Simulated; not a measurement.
# RuO4 (ruthenium tetroxide): PBE/def2-SVP (core potential)

What is the vertical singlet–triplet gap of RuO4 (ruthenium tetroxide) at PBE/def2-SVP (core potential)? 

The calculation is run with an electronic-structure code.

4 further runs of the same task are left out: 3 that didn't finish, 1 set aside as unsound or not needed. Runs told in other sessions of the task aren't counted.

**Experimental background.**

The values below are for the free molecule and come from reference works.

Gas electron diffraction gives a Ru–O bond length of 1.706 Å in the tetrahedral molecule [3]. With all four bonds equivalent, this one length fixes the structure, and it can test a computed geometry to about a hundredth of an ångström.

The formation enthalpy of the gas from the elements at 298 K is −184.1 kJ/mol [1]. The matching calculation is for solid ruthenium and two O₂ molecules forming RuO₄, so any error in the computed energy of O₂ counts twice.

Photoelectron spectroscopy of the vapour places the first three bands at 12.15, 12.92 and 13.93 eV in one compilation [4], and at 12.1, 12.9 and 13.8 eV in another, which assigns all three to oxygen 2p π orbitals [2]; the assignment of the second and third is disputed. The first two agree within rounding; the third differs by about 0.1 eV. A further band, labelled 2t₂, lies at 16.10 eV [4]. The order and spacing of the bands can be compared with computed ionisation energies, but differences of 0.1 eV carry little weight.

In the electronic spectrum of the gas, two charge-transfer bands, assigned to excitation from oxygen 2p π orbitals into the empty e π* level, have maxima at 3.16 and 4.15 eV [2]. Their counterparts are computed excitation energies of dipole-allowed singlet states. The difference between ionisation energy and electron affinity is much larger, because it omits the attraction between the excited electron and the hole.

Sources

[1] a printed reference work, on thermochemical data of elements and inorganic compounds
[2] a printed reference work, on electronic spectra of transition-metal halide and oxide molecules
[3] a printed reference work, on gas-phase molecular structures of inorganic molecules
[4] a printed reference work, on photoelectron spectra of gaseous metal halides and oxides

The runs below aren't set against these values.

### 1 The structure to begin with

RuO4 has 5 atoms, charge 0, and is taken as a singlet. As SMILES, `[O]=[Ru](=[O])(=[O])=[O]`. Geometry: relaxed at PBE0-D4/def2-TZVP.

Bond lengths: O1–Ru2 1.663 Å, Ru2–O3 1.663 Å, Ru2–O4 1.663 Å, Ru2–O5 1.663 Å. Angles: O1–Ru2–O3 109.5°, O1–Ru2–O4 109.5°, O1–Ru2–O5 109.5°, O3–Ru2–O4 109.5°, O3–Ru2–O5 109.5°, O4–Ru2–O5 109.5°.

### 2 The energy at PBE/def2-SVP (core potential)

run.yaml reads:

```yaml
crystal:
  periodic: [false, false, false]
  atoms:
    - {symbol: O, position_ang: [-0.839900, -0.286700, 1.406400]}
    - {symbol: Ru, position_ang: [0.000000, 0.000000, 0.000000]}
    - {symbol: O, position_ang: [1.399200, -0.898800, -0.003100]}
    - {symbol: O, position_ang: [-0.938400, -0.430700, -1.303700]}
    - {symbol: O, position_ang: [0.379100, 1.616200, -0.099600]}
basis:
  gaussian:
    orbitals: def2-SVP
hamiltonian:
  xc: pbe
accuracy: high
output:
  orbitals: {seedname: orbitals}
```

Started as:

```bash
dft run run.yaml --threads 1 --pin off --max-ram 3480MiB --events-out events.jsonl --progress --plain --runs-dir runs
```

The program printed:

```text
Warning: RAYON_NUM_THREADS=1 ignored (pool sized by the plan → 1); use --threads N
Functional definition: PBE
  name "PBE"
  parameter kappa = 0.804
  parameter beta = 0.06672455060314922
  exchange = pbe_x(kappa = kappa, mu = beta*pi^2/3)
  correlation = pbe_c(beta = beta)
1901 factors; integrals over basis functions are off by at most 2.8e-9 eV
mean field evaluation 1: about -10726.6116 eV, gradient 1.3e2 eV
mean field evaluation 2: about -10528.5176 eV, gradient 3.1e2 eV
mean field evaluation 4: about -10753.3121 eV, gradient 4.1e1 eV
mean field evaluation 8: about -10756.3448 eV, gradient 1.1e0 eV
mean field evaluation 16: about -10756.3404 eV, gradient 1.1e-3 eV
mean field -10756.34043328 eV, -395.2882200137 hartree, gradient 3.6e-8 eV, S^2 0.000000; 0 other end points of the search recorded, 0 dependent functions left out
reference -10756.34043841 eV, -395.2882202021 hartree; 24, 24 occupied and 63, 63 virtual orbitals, 1901 factors
Total energy: -10756.34043841 eV, -395.2882202021 hartree
```

Wall time 6.9 s (1 thread of Arm Neoverse V2, shared host); peak memory 0.23 GiB.

### 3 The triplet

run.yaml reads:

```yaml
crystal:
  periodic: [false, false, false]
  atoms:
    - symbol: O
      position_ang: [-0.839900, -0.286700, 1.406400]
    - symbol: Ru
      position_ang: [0.000000, 0.000000, 0.000000]
    - symbol: O
      position_ang: [1.399200, -0.898800, -0.003100]
    - symbol: O
      position_ang: [-0.938400, -0.430700, -1.303700]
    - symbol: O
      position_ang: [0.379100, 1.616200, -0.099600]
basis:
  gaussian:
    orbitals: def2-SVP
magnetization:
  spin_polarized: true
  initial_magnetization: 2
hamiltonian:
  xc: {name: PBE}
accuracy: high
output: {orbitals: {seedname: orbitals}}
```

Started as:

```bash
dft run run.yaml --threads 1 --pin off --max-ram 3480MiB --events-out events.jsonl --progress --plain --runs-dir runs
```

The program printed:

```text
Warning: RAYON_NUM_THREADS=1 ignored (pool sized by the plan → 1); use --threads N
[... 6 set-up lines as earlier in the session ...]
1901 factors; integrals over basis functions are off by at most 2.8e-9 eV
mean field evaluation 1: about -10734.1573 eV, gradient 7.5e1 eV
mean field evaluation 2: about -10511.2067 eV, gradient 2.0e2 eV
mean field evaluation 4: about -10740.1196 eV, gradient 5.5e1 eV
mean field evaluation 8: about -10748.9086 eV, gradient 3.3e1 eV
mean field evaluation 16: about -10753.3235 eV, gradient 2.8e-1 eV
mean field evaluation 32: about -10753.3163 eV, gradient 1.3e-5 eV
mean field evaluation 64: about -10753.2351 eV, gradient 4.2e-1 eV
mean field evaluation 96: about -10753.3148 eV, gradient 4.3e-1 eV
mean field evaluation 128: about -10752.2816 eV, gradient 6.1e0 eV
mean field evaluation 160: about -10752.9837 eV, gradient 1.0e-1 eV
mean field -10753.31628061 eV, -395.1770844530 hartree, gradient 3.8e-8 eV, S^2 2.009821; 20 other end points of the search recorded, 0 dependent functions left out
reference -10753.31628568 eV, -395.1770846392 hartree; 25, 23 occupied and 62, 64 virtual orbitals, 1901 factors
Total energy: -10753.31628568 eV, -395.1770846392 hartree
```

It took 68 s on 1 thread of Arm Neoverse V2, shared host; peak memory 0.33 GiB.

### 4 Summary of results

At PBE/def2-SVP (core potential):

| quantity | value |
| --- | --- |
| singlet: total energy | -395.28822 Eh |
| singlet: HOMO energy | -8.81 eV |
| singlet: LUMO energy | -5.37 eV |
| singlet: HOMO–LUMO gap | 3.44 eV |
| triplet: total energy | -395.17708 Eh |
| triplet: HOMO energy (highest over α and β) | -5.53 eV |
| triplet: ⟨S²⟩ | 2.010 |
| vertical energy of the triplet above the singlet | 3.024 eV |

At this shape the triplet lies 3.02 eV (70 kcal/mol) above the singlet.
